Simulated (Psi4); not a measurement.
# KF (SMILES [F][K]): wB97X/def2-TZVPP, part 2 of 2

Psi4 1.11. Earlier steps stand in the parts before.

**3. The doublet cation**

File fk.py:

```python
import psi4

psi4.set_memory(1600000000)
psi4.set_num_threads(1)
psi4.core.set_output_file('output.dat', False)

geom = psi4.geometry("""
1 2
F
K 1 2.188322
symmetry c1
no_reorient
no_com
""")

psi4.set_options({
    'basis': 'def2-TZVPP',
    'reference': 'uks',
    'puream': True,
    'e_convergence': 1e-09,
    'd_convergence': 1e-08,
    'scf_type': 'pk',
    'dft_radial_points': 99,
    'dft_spherical_points': 590,
    'maxiter': 100,
})

E, wfn = psi4.gradient('wb97x', return_wfn=True)
psi4.oeprop(wfn, 'LOWDIN_CHARGES', 'MULLIKEN_CHARGES', 'DIPOLE')
print('gradient / Eh bohr^-1')
print(E.np.round(6))
print(f'energy = {wfn.energy():.10f} Eh')
for k, v in sorted(psi4.core.scalar_variables().items()):
    print(f'{k:45s} {v:18.10f}')
```

Launch:

```bash
$ python fk.py
```

output.dat:

```text
gradient() will perform analytic gradient computation.

   => Loading Basis Set <=

    Name: DEF2-TZVPP
    Role: ORBITAL
    Keyword: BASIS

         ---------------------------------------------------------
                                   SCF
                              UKS Reference
                        1 Threads,   1525 MiB Core
         ---------------------------------------------------------

  ==> Geometry <==

    Molecular point group: c1
    Full point group: C_inf_v

    Geometry (in Angstrom), charge = 1, multiplicity = 2:

       Center              X                  Y                   Z               Mass
    ------------   -----------------  -----------------  -----------------  -----------------
         F            0.000000000000     0.000000000000    -1.471049563618    18.998403162730
         K            0.000000000000     0.000000000000     0.717272436382    38.963706486400

  Running in c1 symmetry.

  Rotational constants: A = ************  B =      0.27564  C =      0.27564 [cm^-1]
  Rotational constants: A = ************  B =   8263.45312  C =   8263.45312 [MHz]
  Nuclear repulsion =   41.351000001174420

  Charge       = 1
  Multiplicity = 2
  Electrons    = 27
  Nalpha       = 14
  Nbeta        = 13

  ==> Algorithm <==

  SCF Algorithm Type is PK.
  DIIS enabled.
  MOM disabled.
  Fractional occupation disabled.
  Guess Type is SAD.
  Energy threshold   = 1.00e-09
  Density threshold  = 1.00e-08
  Integral threshold = 1.00e-12

  ==> Primary Basis <==

  Basis Set: DEF2-TZVPP
    Blend: DEF2-TZVPP
    Number of shells: 24
    Number of basis functions: 64
    Number of Cartesian functions: 72
    Spherical Harmonics?: true
    Max angular momentum: 3

  ==> DFT Potential <==

   => LibXC <=

    Version 7.1.2

   => Composite Functional: WB97X <=

    wB97X Hyb-GGA Exchange-Correlation Functional

    Deriv               =              1
    GGA                 =           TRUE
    Meta                =          FALSE

    Exchange Hybrid     =           TRUE
    MP2 Hybrid          =          FALSE

   => Exchange-Correlation Functionals <=

    1.0000   wB97X range-separated functional

   => Exact (HF) Exchange <=

    0.8423            HF,LR [omega = 0.3000]
    0.1577               HF

   => LibXC Density Thresholds  <==

    XC_HYB_GGA_XC_WB97X:  1.00E-14

   => Molecular Quadrature <=

    Radial Scheme          =       TREUTLER
    Pruning Scheme         =           NONE
    Nuclear Scheme         =       TREUTLER

    Blocking Scheme        =         OCTREE
    BS radius alpha        =              1
    Pruning alpha          =              1
    Radial Points          =             99
    Spherical Points       =            590
    Total Points           =         111379
    Total Blocks           =            944
    Max Points             =            256
    Max Functions          =             63
    Weights Tolerance      =       1.00E-15

  ==> Integral Setup <==

  Using in-core PK algorithm.
   Calculation information:
      Number of atoms:                   2
      Number of AO shells:              24
      Number of primitives:             51
      Number of atomic orbitals:        72
      Number of basis functions:        64

      Integral cutoff                 1.00e-12
      Number of threads:                 1

  Performing in-core PK
  Using 6492720 doubles for integral storage.
  We computed 41990 shell quartets total.
  Whereas there are 45150 unique shell quartets.

  Computing range-separated integrals for PK
  We computed 41990 wK shell quartets total.
  Whereas there are 45150 wK unique shell quartets.

  ==> DiskJK: Disk-Based J/K Matrices <==

    J tasked:                  Yes
    K tasked:                  Yes
    wK tasked:                 Yes
    Omega:               3.000E-01
    Memory [MiB]:              982
    Schwarz Cutoff:          1E-12

  Cached 100.0% of DFT collocation blocks in 0.159 [GiB].

  Minimum eigenvalue in the overlap matrix is 1.7308986773E-02.
  Reciprocal condition number of the overlap matrix is 4.9546338234E-03.
    Using symmetric orthogonalization.

  ==> Pre-Iterations <==

  SCF Guess: Superposition of Atomic Densities via on-the-fly atomic UHF (no occupation information).

   -------------------------
    Irrep   Nso     Nmo
   -------------------------
     A         64      64
   -------------------------
    Total      64      64
   -------------------------

  ==> Iterations <==

                        Total Energy        Delta E     RMS |[F,P]|

   @UKS iter SAD:  -699.19835904524905   -6.99198e+02   0.00000e+00
   @UKS iter   1:  -699.47384100834336   -2.75482e-01   2.29332e-03 DIIS/ADIIS
   @UKS iter   2:  -699.48462617838049   -1.07852e-02   8.49015e-04 DIIS/ADIIS
   @UKS iter   3:  -699.48588045139968   -1.25427e-03   4.75500e-04 DIIS/ADIIS
   @UKS iter   4:  -699.48621673993625   -3.36289e-04   5.07830e-05 DIIS
   @UKS iter   5:  -699.48623219638091   -1.54564e-05   1.15512e-05 DIIS
   @UKS iter   6:  -699.48623258043403   -3.84053e-07   3.42303e-06 DIIS
   @UKS iter   7:  -699.48623261478076   -3.43467e-08   6.86326e-07 DIIS
   @UKS iter   8:  -699.48623261631030   -1.52954e-09   1.39213e-07 DIIS
   @UKS iter   9:  -699.48623261636510   -5.47971e-11   2.48985e-08 DIIS
   @UKS iter  10:  -699.48623261636669   -1.59162e-12   5.37406e-09 DIIS
  Energy and wave function converged.

  ==> Post-Iterations <==

   Electrons on quadrature grid:
      Nalpha   =   14.0000001228 ; deviation = 1.228e-07
      Nbeta    =   13.0000005178 ; deviation = 5.178e-07
      Ntotal   =   27.0000006406 ; deviation = 6.406e-07

   @Spin Contamination Metric:   1.926371104E-03
   @S^2 Expected:                7.500000000E-01
   @S^2 Observed:                7.519263711E-01
   @S   Expected:                5.000000000E-01
   @S   Observed:                5.000000000E-01

    Orbital Energies [Eh]
    ---------------------

    Alpha Occupied:

       1A   -129.969090     2A    -25.068413     3A    -13.517334
       4A    -10.859294     5A    -10.858532     6A    -10.858532
       7A     -1.737374     8A     -1.590063     9A     -1.101328
      10A     -1.086878    11A     -1.086878    12A     -0.896051
      13A     -0.820402    14A     -0.820402

    Alpha Virtual:

      15A     -0.132017    16A     -0.067767    17A     -0.067767
      18A     -0.059080    19A     -0.042121    20A     -0.015000
      21A     -0.015000    22A     -0.005731    23A     -0.005731
      24A      0.020948    25A      0.145613    26A      0.145613
      27A      0.154605    28A      0.154605    29A      0.170596
      30A      0.437157    31A      0.483099    32A      0.483099
      33A      0.537270    34A      0.548313    35A      0.548313
      36A      0.708419    37A      0.948591    38A      1.012410
      39A      1.012410    40A      1.020612    41A      1.020612
      42A      1.075031    43A      1.807858    44A      1.807862
      45A      1.817149    46A      1.817149    47A      2.005931
      48A      2.982305    49A      3.048884    50A      3.048884
      51A      3.569967    52A      6.613359    53A      6.618819
      54A      6.618819    55A      6.647609    56A      6.647636
      57A      6.702483    58A      6.702483    59A      7.998862
      60A      7.998862    61A      8.038919    62A      8.038965
      63A      8.084171    64A     56.206257

    Beta Occupied:

       1A   -129.968700     2A    -25.045304     3A    -13.516971
       4A    -10.858287     5A    -10.858263     6A    -10.858263
       7A     -1.734762     8A     -1.497441     9A     -1.087343
      10A     -1.085978    11A     -1.085978    12A     -0.787127
      13A     -0.787127

    Beta Virtual:

      14A     -0.387107    15A     -0.131217    16A     -0.067934
      17A     -0.067934    18A     -0.058033    19A     -0.040585
      20A     -0.015605    21A     -0.015605    22A     -0.005316
      23A     -0.005316    24A      0.024245    25A      0.145420
      26A      0.145420    27A      0.154339    28A      0.154339
      29A      0.177365    30A      0.473788    31A      0.485491
      32A      0.485491    33A      0.546685    34A      0.552138
      35A      0.552138    36A      0.712760    37A      0.960906
      38A      1.014797    39A      1.014797    40A      1.021141
      41A      1.021141    42A      1.079311    43A      1.816324
      44A      1.816327    45A      1.872723    46A      1.872723
      47A      2.073034    48A      3.069979    49A      3.069979
      50A      3.097917    51A      3.620511    52A      6.706848
      53A      6.706849    54A      6.711973    55A      6.711973
      56A      6.714750    57A      6.714750    58A      6.723167
      59A      8.063818    60A      8.063867    61A      8.109151
      62A      8.109151    63A      8.259532    64A     56.238690

    Final Occupation by Irrep:
              A
    DOCC [    13 ]
    SOCC [     1 ]
    NA   [    14 ]
    NB   [    13 ]

  @UKS Final Energy:  -699.48623261636669

   => Energetics <=

    Nuclear Repulsion Energy =             41.3510000011744197
    One-Electron Energy =               -1039.5588503373003277
    Two-Electron Energy =                 331.9984065725353162
    DFT Exchange-Correlation Energy =     -33.2767888527761642
    Empirical Dispersion Energy =           0.0000000000000000
    VV10 Nonlocal Energy =                  0.0000000000000000
    Total Energy =                       -699.4862326163666921

  UHF NO Occupations:
  HONO-2 :   12  A 1.9997910
  HONO-1 :   13  A 1.9995075
  HONO-0 :   14  A 1.0000000
  LUNO+0 :   15  A 0.0004925
  LUNO+1 :   16  A 0.0002090
  LUNO+2 :   17  A 0.0002090
  LUNO+3 :   18  A 0.0000515

Computation Completed

Properties will be evaluated at   0.000000,   0.000000,   0.000000 [a0]

Properties computed using the SCF density matrix

 Multipole Moments:

 ------------------------------------------------------------------------------------
     Multipole            Electronic (a.u.)      Nuclear  (a.u.)        Total (a.u.)
 ------------------------------------------------------------------------------------

 L = 1.  Multiply by 2.5417464519 to convert [e a0] to [Debye]
 Dipole X            :         -0.0000043            0.0000000           -0.0000043
 Dipole Y            :          0.0000011            0.0000000            0.0000011
 Dipole Z            :          0.5168101            0.7345937            1.2514038
 Magnitude           :                                                    1.2514038

 ------------------------------------------------------------------------------------

	total time  =          3 seconds =       0.05 minutes

         ------------------------------------------------------------
                                   SCF GRAD
         ------------------------------------------------------------

  ==> Geometry <==

    Molecular point group: c1
    Full point group: C_inf_v

    Geometry (in Angstrom), charge = 1, multiplicity = 2:

       Center              X                  Y                   Z               Mass
    ------------   -----------------  -----------------  -----------------  -----------------
         F            0.000000000000     0.000000000000    -1.471049563618    18.998403162730
         K            0.000000000000     0.000000000000     0.717272436382    38.963706486400

  Nuclear repulsion =   41.351000001174420

  ==> Basis Set <==

  Basis Set: DEF2-TZVPP
    Blend: DEF2-TZVPP
    Number of shells: 24
    Number of basis functions: 64
    Number of Cartesian functions: 72
    Spherical Harmonics?: true
    Max angular momentum: 3

  ==> DirectJKGrad: Integral-Direct SCF Gradients <==

    Gradient:                    1
    J tasked:                  Yes
    K tasked:                  Yes
    wK tasked:                 Yes
    Omega:               3.000E-01
    Integrals threads:           1
    Schwarz Cutoff:          1E-12

  ==> DFT Potential <==

   => LibXC <=

    Version 7.1.2

   => Composite Functional: WB97X <=

    wB97X Hyb-GGA Exchange-Correlation Functional

    Deriv               =              1
    GGA                 =           TRUE
    Meta                =          FALSE

    Exchange Hybrid     =           TRUE
    MP2 Hybrid          =          FALSE

   => Exchange-Correlation Functionals <=

    1.0000   wB97X range-separated functional

   => Exact (HF) Exchange <=

    0.8423            HF,LR [omega = 0.3000]
    0.1577               HF

   => LibXC Density Thresholds  <==

    XC_HYB_GGA_XC_WB97X:  1.00E-14

   => Molecular Quadrature <=

    Radial Scheme          =       TREUTLER
    Pruning Scheme         =           NONE
    Nuclear Scheme         =       TREUTLER

    Blocking Scheme        =         OCTREE
    BS radius alpha        =              1
    Pruning alpha          =              1
    Radial Points          =             99
    Spherical Points       =            590
    Total Points           =         111379
    Total Blocks           =            944
    Max Points             =            256
    Max Functions          =             63
    Weights Tolerance      =       1.00E-15

  -Total Gradient:
     Atom            X                  Y                   Z
    ------   -----------------  -----------------  -----------------
       1        0.000000047221    -0.000000011750     0.030984917403
       2       -0.000000063996     0.000000015925    -0.031387321465

	total time  =          1 seconds =       0.02 minutes

Properties will be evaluated at   0.000000,   0.000000,   0.000000 [a0]
OEProp: No title given, name of density matrix used for the following properties is 'SCF alpha density'

 Multipole Moments:

 ------------------------------------------------------------------------------------
     Multipole            Electronic (a.u.)      Nuclear  (a.u.)        Total (a.u.)
 ------------------------------------------------------------------------------------

 L = 1.  Multiply by 2.5417464519 to convert [e a0] to [Debye]
 Dipole X            :         -0.0000043            0.0000000           -0.0000043
 Dipole Y            :          0.0000011            0.0000000            0.0000011
 Dipole Z            :          0.5168101            0.7345937            1.2514038
 Magnitude           :                                                    1.2514038

 ------------------------------------------------------------------------------------
  Mulliken Charges: (a.u.)
   Center  Symbol    Alpha    Beta     Spin     Total
       1     F     4.97342  3.99818  0.97524  0.02840
       2     K     9.02658  9.00182  0.02476  0.97160

   Total alpha = 14.00000, Total beta = 13.00000, Total charge =  1.00000

  Lowdin Charges: (a.u.)
   Center  Symbol    Alpha    Beta     Spin     Total
       1     F     4.91916  3.95200  0.96715  0.12884
       2     K     9.08084  9.04800  0.03285  0.87116

  Total alpha = 14.00000, Total beta = 13.00000, Total charge =  1.00000
```

Standard output:

```text
gradient / Eh bohr^-1
[[ 0.       -0.        0.030985]
 [-0.        0.       -0.031387]]
energy = -699.4862326164 Eh
CURRENT ENERGY                                   -699.4862326164
CURRENT REFERENCE ENERGY                         -699.4862326164
DD SOLVATION ENERGY                                 0.0000000000
DFT FUNCTIONAL TOTAL ENERGY                      -699.4862326164
DFT TOTAL ENERGY                                 -699.4862326164
DFT VV10 ENERGY                                     0.0000000000
DFT XC ENERGY                                     -33.2767888528
GRID ELECTRONS ALPHA                               14.0000001228
GRID ELECTRONS BETA                                13.0000005178
GRID ELECTRONS TOTAL                               27.0000006406
NUCLEAR REPULSION ENERGY                           41.3510000012
ONE-ELECTRON ENERGY                             -1039.5588503373
PCM POLARIZATION ENERGY                             0.0000000000
PE ENERGY                                           0.0000000000
SCF ITERATION ENERGY                             -699.4862326164
SCF ITERATIONS                                     10.0000000000
SCF TOTAL ENERGY                                 -699.4862326164
TWO-ELECTRON ENERGY                               331.9984065725
XC GRID RADIAL POINTS                              99.0000000000
XC GRID SPHERICAL POINTS                          590.0000000000
XC GRID TOTAL POINTS                           111379.0000000000
```

It took 5.4 s on 1 thread of Intel Xeon 6975P-C (Granite Rapids), shared host; peak memory 0.45 GiB.

**4. Summary of results**

What follows sums up all 2 parts.

Level: wB97X/def2-TZVPP.

| quantity | value |
| --- | --- |
| singlet KF: total energy | -699.84038 Eh |
| singlet KF: dipole moment | 8.71 D |
| singlet KF: HOMO energy | -8.83 eV |
| singlet KF: LUMO energy | 0.33 eV |
| singlet KF: HOMO–LUMO gap | 9.16 eV |
| singlet KF: largest force on an atom | 0.156 eV/Å |
| doublet cation: total energy | -699.48623 Eh |
| doublet cation: HOMO energy (highest over α and β) | -21.42 eV |
| doublet cation: LUMO energy (lowest over α and β) | -10.53 eV |
| doublet cation: ⟨S²⟩ | 0.752 |
| doublet cation: largest force on an atom | 1.614 eV/Å |
| vertical ionisation energy (to the doublet cation) | 9.637 eV |

**Reading.** Removing an electron at fixed nuclei costs 9.64 eV (222 kcal/mol). The negative HOMO energy of the first species, 8.83 eV, lies 0.81 eV below that difference.
